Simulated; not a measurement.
**Lu (dhcp): from the first guess to the electronic structure**

Aim: bring Lu (dhcp) to zero pressure, then compute its bands, density of states and charges. Whether the element takes this structure at low temperature is a separate question.

Program: an electronic-structure code. Level of theory: DFT PBE, scalar-relativistic, plane waves, PAW. These are calculated values, not measurements.

### Step 1. The structure to begin with

The structure is hexagonal, space group P6_3/mmc (No. 194). The conventional cell has a = 3.493 Å, b = 3.493 Å, c = 11.238 Å, α = 90.00°, β = 90.00°, γ = 120.00°. Lu (site symmetry -3m) has 12 Lu at 3.46 to 3.49 Å as nearest neighbours. Lu (site symmetry -6m2) has 12 Lu at 3.46 to 3.49 Å as nearest neighbours.

As a file:

```xyz
4
Lattice="3.4926 0.0000 0.0000 -1.7463 3.0247 0.0000 0.0000 0.0000 11.2376" Properties=species:S:1:pos:R:3 pbc="T T T"
Lu    0.0000    0.0000    0.0000
Lu    0.0000    0.0000    5.6188
Lu    0.0000    2.0165    2.8094
Lu    1.7463    1.0082    8.4282
```

### Step 2. Relaxing cell and atoms

Input file input.yaml:

```yaml
crystal:
  lattice:
    - [3.4926397243, 0.0, 0.0]
    - [-1.7463198622, 3.0247147275, 0.0]
    - [0.0, 0.0, 11.2375914737]
  atoms:
    - { symbol: Lu, position: [0.0, 0.0, 0.0] }
    - { symbol: Lu, position: [0.0, 0.0, 0.5] }
    - { symbol: Lu, position: [0.3333333333, 0.6666666667, 0.25] }
    - { symbol: Lu, position: [0.6666666667, 0.3333333333, 0.75] }
basis:
  ecutwfc: 420
  ecutrho_ratio: 4
kpoints:
  mp_grid: { grid: [14, 14, 4] }
hamiltonian:
  xc: pbe
scf:
  occupations: { method: gaussian, width: 0.05 }
output:
  forces: true
  stress: true
  eigenvalues: true
relax:
  f_tol: 0.01
  max_steps: 60
  cell: { stress_tol: 0.04 }
```

After this run come: A single point with the electronic structure.

Q: Predict the outcome of this session. Wanted: space group; conventional cell; volume; pressure; gap; states at the Fermi level.

The runs gave:

| quantity | value |
| --- | --- |
| space group | P6_3/mmc (No. 194) |
| conventional cell | a = 3.462 Å, b = 3.462 Å, c = 11.149 Å, α = 90.00°, β = 90.00°, γ = 120.00° |
| volume | 28.936 Å³/atom |
| pressure | -0.01 GPa |
| gap | none (metal) |
| states at the Fermi level | 6.3 per eV per cell |

**Reading.** Over the one relaxation shown the cell moved from 29.68 to 28.94 Å³/atom, a change of -2.5 %, where the pressure is zero within 0.01 GPa. There is no gap at this level of theory; the largest share of the states at the Fermi level is Lu 5d (94 % of the projected weight). Against the measured lattice constant a of Lu, 3.5052 Å (297 K; a printed reference work, data compilation), the calculated 3.462 Å is off by -1.2 %. The measured c of this compound is far from this cell's, so the row may belong to another stacking. The calculation is for 0 K without zero-point motion. Measured lattice constant c of Lu: 5.5494 Å (297 K; a printed reference work, data compilation). This calculation gives 11.149 Å (+100.9 %). So large a difference can come from the functional (as between layers that it hardly binds), but also from another choice of axes, another phase or a misread value. Spin–orbit coupling is left out, though the cell holds Lu; it splits the 4f levels.

**Sources of the measured values.**

The values below are compiled ones from reference works and refer to bulk metal. The hcp phase is the stable form of lutetium at ambient pressure.

At 297 K the lattice constants are a = 3.5052 Å and c = 5.5494 Å [1], so the axial ratio lies below the ideal value for close-packed spheres. Thermal expansion, much stronger along c than along a, and zero-point motion make this cell larger than a static one, by roughly 0.3 % in mean length.

The density is given as 9.842 g/cm³ [3], as 9.84 g/cm³ [4], and as 9.842 g/cm³ at 20 °C [5]. These figures differ only in rounding, and they match the density implied by the cell. Because reference works often copy one another, the agreement is not independent confirmation.

The standard entropy at 298 K is 51.0 J/(mol K) [6]. The 4f shell of lutetium is full, so this entropy contains no contribution from disordered 4f moments. The standard enthalpy of sublimation to gaseous atoms is 427.6 kJ/mol [7].

The bulk modulus at room temperature is 47.6 GPa [2].

Lutetium readily dissolves hydrogen, which expands the lattice, so measured values depend on the purity of the metal. The compiled values suit a general comparison with calculation better than a fine test.

Sources

[1] a printed reference work, on crystal structure data of rare earth metals
[2] a printed reference work, on magnetic and structural properties of rare earth metals
[3] a printed reference work, on physical and magnetic constants of rare-earth metals
[4] a printed reference work, on magnetic properties of rare earth metals
[5] a printed reference work, on unit conversions and physical properties of metals
[6] a printed reference work, on thermodynamic properties of rare-earth metals
[7] a printed reference work, on standard thermodynamic properties of inorganic substances

From a printed reference work, data compilation, for a bulk crystal of Lu at 297 K: lattice constant a 3.5052 Å; lattice constant c 5.5494 Å.

Wall times with 4 atoms in the input: PBE cell relaxation, 93 s; PBE single point, 2 min. They ran on 2 threads (processor not recorded). Each time covers all that its run computed. The program was a development build.
